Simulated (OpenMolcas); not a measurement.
**C2H6Hg (dimethylmercury) at 6 levels**

Wanted: a comparison of 6 runs (B2PLYP/def2-SVP, BHLYP/def2-SVP, BLYP/def2-SVP, M06-L/def2-SVP, PBE0/def2-SVP, revPBE/def2-SVP) of C2H6Hg (dimethylmercury). 

The results are computed with OpenMolcas 26.06.

**Experimental background.**

Dimethylmercury, $\mathrm{Hg(CH_3)_2}$: measured structure and vibrations of the free molecule

Dimethylmercury in the gas phase has a linear C–Hg–C skeleton, with a single covalent bond from mercury to each methyl carbon. Reference works give the length of this bond as $2.083$ Å [1] and as $r_0 = 2.094 \pm 0.005$ Å, the latter from pure rotational Raman spectra, deuterated species included, in work of 1960 [2]. The two differ by $0.011$ Å; the second is an effective length for the ground vibrational state, not an equilibrium length. The compiled rotational constant $B_0$, for end-over-end rotation, is $0.1162\ \mathrm{cm^{-1}}$ [3].

The vibrational frequencies, also compiled, come from infrared and Raman spectroscopy [3]. The two Hg–C bonds stretch in phase at $515\ \mathrm{cm^{-1}}$ ($\nu_3$) and out of phase at $550\ \mathrm{cm^{-1}}$ ($\nu_7$, $a_2''$) [3]. This gap of about 7% is close to what the masses alone would give for two nearly independent bonds sharing a heavy central atom.

Within the methyl groups, the symmetric deformations lie at $1182$ ($\nu_2$) and $1205\ \mathrm{cm^{-1}}$ ($\nu_6$), and a degenerate deformation at $1475\ \mathrm{cm^{-1}}$ ($\nu_9$, $e'$) [3]. The C–H stretches are at $2910$ ($\nu_1$), $2924$ ($\nu_5$) and $2980\ \mathrm{cm^{-1}}$ ($\nu_8$, $e'$) [3]. Anharmonicity places these stretches roughly 4% below their harmonic counterparts, far more than the spacing between $\nu_1$ and $\nu_5$.

The symmetry labels are those of an eclipsed $D_{3h}$ frame and do not by themselves establish the methyl conformation. As compiled data, these values suit checks of assignment and overall size, not fine tests of a method.

Sources

[1] a printed reference work, on bond lengths and angles of gas-phase molecules
[2] a printed reference work, on gas-phase molecular structures of small organic molecules
[3] a printed reference work, on molecular constants of polyatomic molecules in electronic states

The runs below aren't set against these values.

## 1. The structure to begin with

C2H6Hg: 9 atoms, total charge 0, spin state singlet. SMILES: `[CH3][Hg][CH3]`. The coordinates come from a PBE0-D4/def2-TZVP relaxation.

Bond lengths: C1–Hg2 2.095 Å, Hg2–C3 2.095 Å, C1–H4 1.092 Å, C1–H5 1.092 Å, C1–H6 1.092 Å, C3–H7 1.092 Å, C3–H8 1.092 Å, C3–H9 1.092 Å. Some angles: C1–Hg2–C3 180.0°, Hg2–C1–H4 110.5°, Hg2–C1–H5 110.5°, Hg2–C1–H6 110.5°, Hg2–C3–H7 110.5°, Hg2–C3–H8 110.5°, Hg2–C3–H9 110.5°, H4–C1–H5 108.4°, H4–C1–H6 108.4°, H5–C1–H6 108.4°.

## 2. The energy at B2PLYP/def2-SVP (core potential) (run 1)

Input file mol.input:

```
&GATEWAY
 BasLib=$CurrDir
 Coord
 9
 angstrom
 C       -1.045830       1.414420      -1.138450
 Hg       0.000010       0.000010       0.000000
 C        1.045840      -1.414420       1.138460
 H       -1.947040       0.970830      -1.566580
 H       -0.422980       1.785030      -1.955110
 H       -1.340990       2.263000      -0.517950
 H        0.592440      -2.402090       1.032790
 H        2.085790      -1.476060       0.811450
 H        1.032770      -1.140720       2.195410
 Basis=def2-SVP
 Group=NoSym

&SEWARD
 GridInput
 Grid=UltraFine
 End of Grid

&SCF
 KSDFT=B2PLYP_SCF
 Thresholds=1e-10 1e-07 1e-07 1e-05
 PrOrbitals=1 2

&MBPT2
 Frozen=2
```

The basis set def2-SVP is read from a file made from the Basis Set Exchange's data (not shown).

Run with:

```console
export MOLCAS_MEM=1860
pymolcas mol.input > mol.log
```

Log:

```text
--- Start Module: gateway ---
[...]
--- Stop Module: gateway /rc=_RC_ALL_IS_WELL_ ---
[...]
      Basis functions           90
[...]
--- Start Module: scf ---
[...]
       Convergence after  11 Iterations
[...]
::    Total KS-DFT energy                            -232.6759567735
[...]
      Total spin, S                                     0.0000000000
[...]
      Total electronic charge=   38.000000
      Total            charge=   -0.000000
[...]
      Dipole Moment (debye):
      Origin of the operator (angstrom)=    0.0000    0.0000    0.0000
                   X= -1.1554E-05               Y=  2.5472E-05               Z= -1.8309E-05           Total=  3.3430E-05
      Quadrupole Moment (debye*angstrom):
[...]
--- Stop Module: scf /rc=_RC_ALL_IS_WELL_ ---
[...]
--- Start Module: mbpt2 ---
[...]
 ###    WARNING: MP2 implementation intended for RHF references only         ###
 ###############################################################################
MBPT2 WARNING: Reference function according to RunFile:KS-DFT
I'll assume you know what you're doing and continue
WARNING!
Default frozen orbitals as non valence orbitals is overwritten by user input.
Default values:   2
[...]
       Reference weight ( Cref**2 )         =        0.76275
::    Total MBPT2 energy                             -233.5048926809
[...]
      Total MBPT2 calculations                           0.31      0.35
--- Stop Module: mbpt2 /rc=_RC_ALL_IS_WELL_ ---
[...]
```

Run time: 19 s. Hardware: 1 thread of Arm Neoverse V2, shared host; peak memory 0.49 GiB.

## 3. Energy and gradient at BHLYP/def2-SVP (core potential) (run 2)

Input file mol.xyz:

```xyz
9

C     -1.045830     1.414420    -1.138450
Hg     0.000010     0.000010     0.000000
C      1.045840    -1.414420     1.138460
H     -1.947040     0.970830    -1.566580
H     -0.422980     1.785030    -1.955110
H     -1.340990     2.263000    -0.517950
H      0.592440    -2.402090     1.032790
H      2.085790    -1.476060     0.811450
H      1.032770    -1.140720     2.195410
```

Input file run.input:

```
>>> EXPORT MOLCAS_PRINT=2

&GATEWAY
 BasLib=$CurrDir
 Coord=mol.xyz
 Basis=def2-SVP
 Group=NoSym

&SEWARD
 GridInput
 Grid=UltraFine
 End of Grid

&SCF
 KSDFT=HYB_GGA_XC_BHANDHLYP
 Thresholds=1e-10 1e-07 1e-07 1e-05
 PrOrbitals=1 2

&ALASKA
```

The basis set def2-SVP is read from a file made from the Basis Set Exchange's data (not shown).

Run with:

```console
export MOLCAS_MEM=1860
pymolcas run.input > run.log
```

Log:

```text
--- Start Module: gateway ---
[...]
--- Stop Module: gateway /rc=_RC_ALL_IS_WELL_ ---
[...]
      Basis functions           90
[...]
--- Start Module: scf ---
[...]
       Convergence after  11 Iterations
[...]
::    Total KS-DFT energy                            -233.0315429903
[...]
      Total spin, S                                     0.0000000000
[...]
      Total electronic charge=   38.000000
      Total            charge=   -0.000000
[...]
      Dipole Moment (debye):
      Origin of the operator (angstrom)=    0.0000    0.0000    0.0000
                   X= -1.1995E-05               Y=  2.4888E-05               Z= -1.8387E-05           Total=  3.3187E-05
      Quadrupole Moment (debye*angstrom):
[...]
 *              Molecular gradients               *
 **************************************************
  Irreducible representation: a
 ------------------------------------------------------------------------------------------
                              X                       Y                       Z
 ------------------------------------------------------------------------------------------
  C1                1.56259980197149E-03   -2.10367607139350E-03    1.69716546183185E-03
  HG2              -1.46829164131534E-06    2.92134345917026E-06   -2.03707151812534E-06
  C3               -1.55561802665449E-03    2.10394945848691E-03   -1.69110973606701E-03
  H4                9.59551666337433E-04   -2.74332031210189E-04    7.07692817239147E-04
  H5                1.74469125231447E-05   -7.81053259123698E-04    9.47338868178882E-04
  H6                5.90655525293915E-04   -1.07466645706999E-03    5.55047886774407E-05
  H7               -1.22230143285273E-04    1.16107491390993E-03   -3.78317137266077E-04
  H8               -1.05046246440077E-03    5.88333062371216E-04   -2.37789647948072E-04
[...]
```

It took 26 s on 1 thread of Arm Neoverse V2, shared host; peak memory 0.49 GiB.

Run 3 isn't shown in full; the table further down has it.

## 4. Energy and forces at M06-L/def2-SVP (core potential) (run 4)

Input file geom.xyz:

```xyz
9

C     -1.045830     1.414420    -1.138450
Hg     0.000010     0.000010     0.000000
C      1.045840    -1.414420     1.138460
H     -1.947040     0.970830    -1.566580
H     -0.422980     1.785030    -1.955110
H     -1.340990     2.263000    -0.517950
H      0.592440    -2.402090     1.032790
H      2.085790    -1.476060     0.811450
H      1.032770    -1.140720     2.195410
```

Input file run.input:

```
&GATEWAY
 BASLIB=$CurrDir
 COORD=geom.xyz
 BASIS=def2-SVP
 GROUP=NoSym

&SEWARD
 GRIDINPUT
 Grid=UltraFine
 End of Grid

&SCF
 KSDFT=M06L
 THRESHOLDS=1e-10 1e-07 1e-07 1e-05
 PRORBITALS=1 1

&ALASKA
```

The basis set def2-SVP is read from a file made from the Basis Set Exchange's data (not shown).

Run with:

```console
export MOLCAS_MEM=1860
pymolcas run.input > run.log
```

Log:

```text
--- Start Module: gateway ---
[...]
--- Stop Module: gateway /rc=_RC_ALL_IS_WELL_ ---
[...]
      Basis functions           90
[...]
--- Start Module: scf ---
[...]
       Convergence after  12 Iterations
[...]
::    Total KS-DFT energy                            -233.3011813468
[...]
      Total spin, S                                     0.0000000000
[...]
      Total electronic charge=   38.000000
      Total            charge=   -0.000000
[...]
      Dipole Moment (debye):
      Origin of the operator (angstrom)=    0.0000    0.0000    0.0000
                   X= -3.8942E-05               Y=  6.6720E-05               Z= -4.4098E-05           Total=  8.8953E-05
      Quadrupole Moment (debye*angstrom):
[...]
 *              Molecular gradients               *
 **************************************************
  Irreducible representation: a
 ------------------------------------------------------------------------------------------
                              X                       Y                       Z
 ------------------------------------------------------------------------------------------
  C1                4.75112399145328E-04   -6.27553903786549E-04    5.07188169265316E-04
  HG2              -1.82194757570431E-06    2.72144604656505E-06   -2.65864081436832E-06
  C3               -4.69007236736818E-04    6.30880069171447E-04   -5.12844462980055E-04
  H4                4.35646994158256E-03    9.86164859038796E-04    2.46186082264432E-03
  H5               -1.96434583695337E-03   -2.38217117190387E-03    4.06139827962360E-03
  H6                1.85510778013431E-03   -4.36334401445748E-03   -1.88938237832437E-03
  H7                1.25454031932537E-03    4.93851348295449E-03   -2.45336082869613E-04
  H8               -4.93483584807652E-03    1.10816711921091E-03    6.80711562188963E-04
[...]
```

It took 35 s on 1 thread of Arm Neoverse V2, shared host; peak memory 0.49 GiB.

Run 5 isn't shown in full; the table further down has it.

## 5. Energy and forces at revPBE/def2-SVP (core potential) (run 6)

geom.xyz is that of step 4.

Input file mol.inp:

```
* C2H6Hg Kohn-Sham DFT
&gateway
baslib=$CurrDir
coord=geom.xyz
basis=def2-SVP
group=NoSym
&seward
gridinput
Grid=UltraFine
End of Grid
&scf
ksdft=revPBE
thresholds=1e-10 1e-07 1e-07 1e-05
prorbitals=0
&alaska
```

The basis set def2-SVP is read from a file made from the Basis Set Exchange's data (not shown).

Run with:

```console
export MOLCAS_MEM=1860
pymolcas mol.inp > mol.log
```

Log:

```text
--- Start Module: gateway ---
[...]
--- Stop Module: gateway /rc=_RC_ALL_IS_WELL_ ---
[...]
      Basis functions           90
[...]
--- Start Module: scf ---
[...]
       Convergence after  12 Iterations
[...]
::    Total KS-DFT energy                            -233.2785661962
[...]
      Total spin, S                                     0.0000000000
[...]
      Total electronic charge=   38.000000
      Total            charge=   -0.000000
[...]
      Dipole Moment (debye):
      Origin of the operator (angstrom)=    0.0000    0.0000    0.0000
                   X= -1.7079E-05               Y=  2.3516E-05               Z= -1.8563E-05           Total=  3.4486E-05
      Quadrupole Moment (debye*angstrom):
[...]
 *              Molecular gradients               *
 **************************************************
  Irreducible representation: a
 ------------------------------------------------------------------------------------------
                              X                       Y                       Z
 ------------------------------------------------------------------------------------------
  C1               -9.91981011571497E-04    1.35037674857230E-03   -1.08225272687434E-03
  HG2              -1.35303629279911E-06    2.61851686059430E-06   -1.91868805312534E-06
  C3                9.96993923763956E-04   -1.34906706518478E-03    1.08752600803941E-03
  H4                9.66144496392118E-03    4.37233298632655E-03    4.72041387960953E-03
  H5               -6.32975563207783E-03   -4.17461423617671E-03    8.79699279979551E-03
  H6                3.30823047466478E-03   -9.18681015973277E-03   -6.28676462781685E-03
  H7                4.55273167965764E-03    1.06472327332185E-02    8.80717320871138E-04
  H8               -1.11223636048767E-02    9.29818077707478E-04    3.20589220832201E-03
[...]
```

Wall time 27 s (1 thread of Arm Neoverse V2, shared host); peak memory 0.49 GiB.

## 6. All runs side by side

| run | level | task | frozen core orbitals | energy (Eh) | dipole moment (D) | HOMO energy (eV) | LUMO energy (eV) | wall time |
| --- | --- | --- | --- | --- | --- | --- | --- | --- |
| 1 | B2PLYP/def2-SVP (core potential) | energy | 2 | -232.899769 | 0.00 | -7.85 | 1.09 | 19 s |
| 2 | BHLYP/def2-SVP (core potential) | gradient | – | -233.031543 | 0.00 | -7.94 | 0.84 | 26 s |
| 3 | BLYP/def2-SVP (core potential) | gradient | – | -233.137805 | 0.00 | -5.72 | -0.40 | 27 s |
| 4 | M06-L/def2-SVP (core potential) | gradient | – | -233.301181 | 0.00 | -5.97 | 0.25 | 35 s |
| 5 | PBE0/def2-SVP (core potential) | gradient | – | -233.117476 | 0.00 | -7.01 | 0.28 | 27 s |
| 6 | revPBE/def2-SVP (core potential) | gradient | – | -233.278566 | 0.00 | -5.85 | -0.30 | 27 s |

## 7. Results

| quantity | value |
| --- | --- |
| run 6: total energy | -233.27857 Eh |
| run 6: dipole moment | 0.00 D |
| run 6: HOMO energy | -5.85 eV |
| run 6: LUMO energy | -0.30 eV |
| run 6: HOMO–LUMO gap | 5.55 eV |
| run 6: largest force on an atom | 0.597 eV/Å |

The HOMO–LUMO gap runs from 5.32 eV (BLYP/def2-SVP) to 8.94 eV (B2PLYP/def2-SVP). A double hybrid's value is that of its SCF part. For B2PLYP the log adds the whole second-order term; the table takes 0.27 of it, as the functional is defined. Totals of different functionals can't be ranked against each other. All runs together took 2.7 min, the longest 35 s.
